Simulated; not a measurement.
# GeCl2 (SMILES Cl[Ge]Cl): levels of theory compared

We compute a comparison of 5 runs (B3LYP/aug-cc-pVDZ, PBE/aug-cc-pVDZ, PBE0/aug-cc-pVDZ, r2SCAN/aug-cc-pVDZ, revPBE/aug-cc-pVDZ) of GeCl2. 

The calculation is run with an electronic-structure code.

36 further runs of the same task are left out: 36 set aside as unsound or not needed.

**What is known from experiment.**

The values below come from reference works and concern the single bent molecule, in the gas except where a matrix is named.

Gas electron diffraction gives a Ge–Cl bond length of 2.183 Å and a Cl–Ge–Cl angle of 100.3° [2]. Both are thermal averages. Vibrational averaging makes the diffraction distance longer than the equilibrium distance r_e, by roughly 0.01 Å here, so it does not allow a direct test of r_e at the level of thousandths of an ångström.

For the ¹A₁ ground state in the gas, the symmetric stretch ν₁ is 391 cm⁻¹ and the bend ν₂ is 159 cm⁻¹ [3]. Raman spectra of the molecule isolated in solid N₂ at 5 K give ν₁ = 390 cm⁻¹ and ν₃ = 362 cm⁻¹ [4]. The ν₃ value thus belongs to a molecule perturbed by its host and is a looser guide to the free one.

The origin T₀₀ of the transition from ¹A₁ to the triplet ³B₁ lies at 22315.0 cm⁻¹ [3]. It connects vibrational ground levels, so its counterpart is an adiabatic singlet–triplet separation with zero-point energies included, not a vertical excitation.

The enthalpy of formation of the gas from the elements at 298 K is −171 ± 5 kJ/mol [1], which allows a check on energies only to within that margin.

Sources

[1] a printed reference work, on enthalpies of formation of free radicals
[2] a printed reference work, on gas-phase molecular structures, bond lengths and angles
[3] a printed reference work, on spectroscopy of triatomic heavy carbene analogs
[4] a printed reference work, on Raman vibrational frequencies of matrix-isolated small molecules

This is context; the session makes no direct comparison.

**1. The molecule**

GeCl2: 3 atoms, total charge 0, spin state singlet. As SMILES, `Cl[Ge]Cl`. The Cl1–Ge2 distance was set to 3.927 Å, away from the relaxed value. At this shape a bond of the SMILES string is far longer than usual.

Bond lengths: Ge2–Cl3 2.182 Å.

**2. A single-point energy at B3LYP/aug-cc-pVDZ (run 1)**

molecule.yaml reads:

```yaml
crystal:
  periodic: [false, false, false]
  atoms:
    - {symbol: Cl, position_ang: [0.219208, -3.080741, 1.426534]}
    - {symbol: Ge, position_ang: [-0.421210, 0.067170, -0.832020]}
    - {symbol: Cl, position_ang: [0.486630, 1.614500, 0.409270]}
basis:
  gaussian: {orbitals: aug-cc-pVDZ}
output: {orbitals: {seedname: orbitals}}
accuracy: high
hamiltonian: {xc: {name: B3LYP}}
```

Launch:

```bash
$ dft run molecule.yaml --threads 1 --pin off --max-ram 3480MiB --events-out events.jsonl --progress --plain --runs-dir runs
```

Output:

```text
Warning: RAYON_NUM_THREADS=1 ignored (pool sized by the plan → 1); use --threads N
Functional definition: B3LYP
  name "B3LYP"
  parameter a0 = 0.2
  parameter ax = 0.72
  parameter ac = 0.81
  exchange = (1 - a0 - ax)*slater_x + ax*b88_x + a0*exact_x
  correlation = (1 - ac)*vwn_rpa_c + ac*lyp_c
1699 factors; integrals over basis functions are off by at most 4.5e-9 eV
mean field evaluation 1: about -81560.6552 eV, gradient 2.9e1 eV
mean field evaluation 2: about -81344.8509 eV, gradient 1.2e2 eV
mean field evaluation 4: about -81564.2095 eV, gradient 1.1e1 eV
mean field evaluation 8: about -81564.6083 eV, gradient 2.4e-1 eV
mean field evaluation 16: about -81564.6391 eV, gradient 7.3e-4 eV
mean field evaluation 32: about -81552.6367 eV, gradient 2.1e1 eV
mean field evaluation 64: about -81564.5093 eV, gradient 4.2e0 eV
mean field -81564.63906750 eV, -2997.4451992325 hartree, gradient 6.1e-8 eV, S^2 0.000000; 6 other end points of the search recorded, 0 dependent functions left out
reference -81564.63910415 eV, -2997.4452005793 hartree; 33, 33 occupied and 57, 57 virtual orbitals, 1699 factors
Total energy: -81564.63910415 eV, -2997.4452005793 hartree
```

It took 17 s on 1 thread of Arm Neoverse V2, shared host; peak memory 0.33 GiB.

**3. The energy at PBE/aug-cc-pVDZ (run 2)**

input.yaml reads:

```yaml
crystal:
  periodic: [false, false, false]
  atoms:
    - {symbol: Cl, position_ang: [0.219208, -3.080741, 1.426534]}
    - {symbol: Ge, position_ang: [-0.421210, 0.067170, -0.832020]}
    - {symbol: Cl, position_ang: [0.486630, 1.614500, 0.409270]}
basis:
  gaussian:
    orbitals: aug-cc-pVDZ
total_charge: 0
hamiltonian:
  xc: pbe
accuracy: high
output:
  orbitals: {seedname: orbitals}
```

Launch:

```bash
$ dft run input.yaml --threads 1 --pin off --max-ram 3480MiB --events-out events.jsonl --progress --plain --runs-dir runs
```

Output, cut to the lines that bear on the results:

```text
Warning: RAYON_NUM_THREADS=1 ignored (pool sized by the plan → 1); use --threads N
Functional definition: PBE
  name "PBE"
[...]
1699 factors; integrals over basis functions are off by at most 4.5e-9 eV
[...]
mean field -81543.99699332 eV, -2996.6866169982 hartree, gradient 2.5e-8 eV, S^2 0.000000; 6 other end points of the search recorded, 0 dependent functions left out
reference -81543.99699818 eV, -2996.6866171767 hartree; 33, 33 occupied and 57, 57 virtual orbitals, 1699 factors
Total energy: -81543.99699818 eV, -2996.6866171767 hartree
```

Run time: 17 s. Hardware: 1 thread of Arm Neoverse V2, shared host; peak memory 0.22 GiB.

Runs 3 to 4 aren't shown in full; the table further down has their settings and results.

**4. The energy at revPBE/aug-cc-pVDZ (run 5)**

in.yaml reads:

```yaml
crystal:
  periodic: [false, false, false]
  atoms:
    - {symbol: Cl, position_ang: [0.219208, -3.080741, 1.426534]}
    - {symbol: Ge, position_ang: [-0.421210, 0.067170, -0.832020]}
    - {symbol: Cl, position_ang: [0.486630, 1.614500, 0.409270]}
basis:
  gaussian:
    orbitals: aug-cc-pVDZ
hamiltonian:
  xc: {name: revPBE}
output:
  orbitals: {seedname: orbitals}
accuracy: high
```

Launch:

```bash
$ dft run in.yaml --threads 1 --pin off --max-ram 3480MiB --events-out events.jsonl --progress --plain --runs-dir runs
```

Output, cut to the lines that bear on the results:

```text
Warning: RAYON_NUM_THREADS=1 ignored (pool sized by the plan → 1); use --threads N
Functional definition: revPBE
  name "revPBE"
[...]
1699 factors; integrals over basis functions are off by at most 4.5e-9 eV
[...]
mean field -81553.92632695 eV, -2997.0515132787 hartree, gradient 2.2e-8 eV, S^2 0.000000; 6 other end points of the search recorded, 0 dependent functions left out
reference -81553.92633302 eV, -2997.0515135017 hartree; 33, 33 occupied and 57, 57 virtual orbitals, 1699 factors
Total energy: -81553.92633302 eV, -2997.0515135017 hartree
```

Wall time 17 s (1 thread of Arm Neoverse V2, shared host); peak memory 0.22 GiB.

**5. The series**

```
run               level   energy (Eh)  HOMO energy (eV)  LUMO energy (eV)  HOMO–LUMO gap (eV)  wall time
  1   B3LYP/aug-cc-pVDZ  -2997.445201             -6.43             -5.17                1.25       17 s
  2     PBE/aug-cc-pVDZ  -2996.686617             -5.62             -5.45                0.17       17 s
  3    PBE0/aug-cc-pVDZ  -2996.793651             -6.59             -5.01                1.59      9.3 s
  4  r2SCAN/aug-cc-pVDZ  -2997.289158             -5.80             -5.53                0.27       40 s
  5  revPBE/aug-cc-pVDZ  -2997.051514             -5.56             -5.39                0.17       17 s
```

**6. What came out**

| quantity | value |
| --- | --- |
| run 5: total energy | -2997.05151 Eh |
| run 5: HOMO energy | -5.56 eV |
| run 5: LUMO energy | -5.39 eV |
| run 5: HOMO–LUMO gap | 0.17 eV |

In words: The HOMO–LUMO gap runs from 0.17 eV (PBE/aug-cc-pVDZ) to 1.59 eV (PBE0/aug-cc-pVDZ). Totals of different functionals can't be ranked against each other. In runs 1, 2, 3, 4, 5 a closed-shell determinant meets a far-stretched bond, which it describes badly. All runs together took 1.7 min, the longest 40 s.
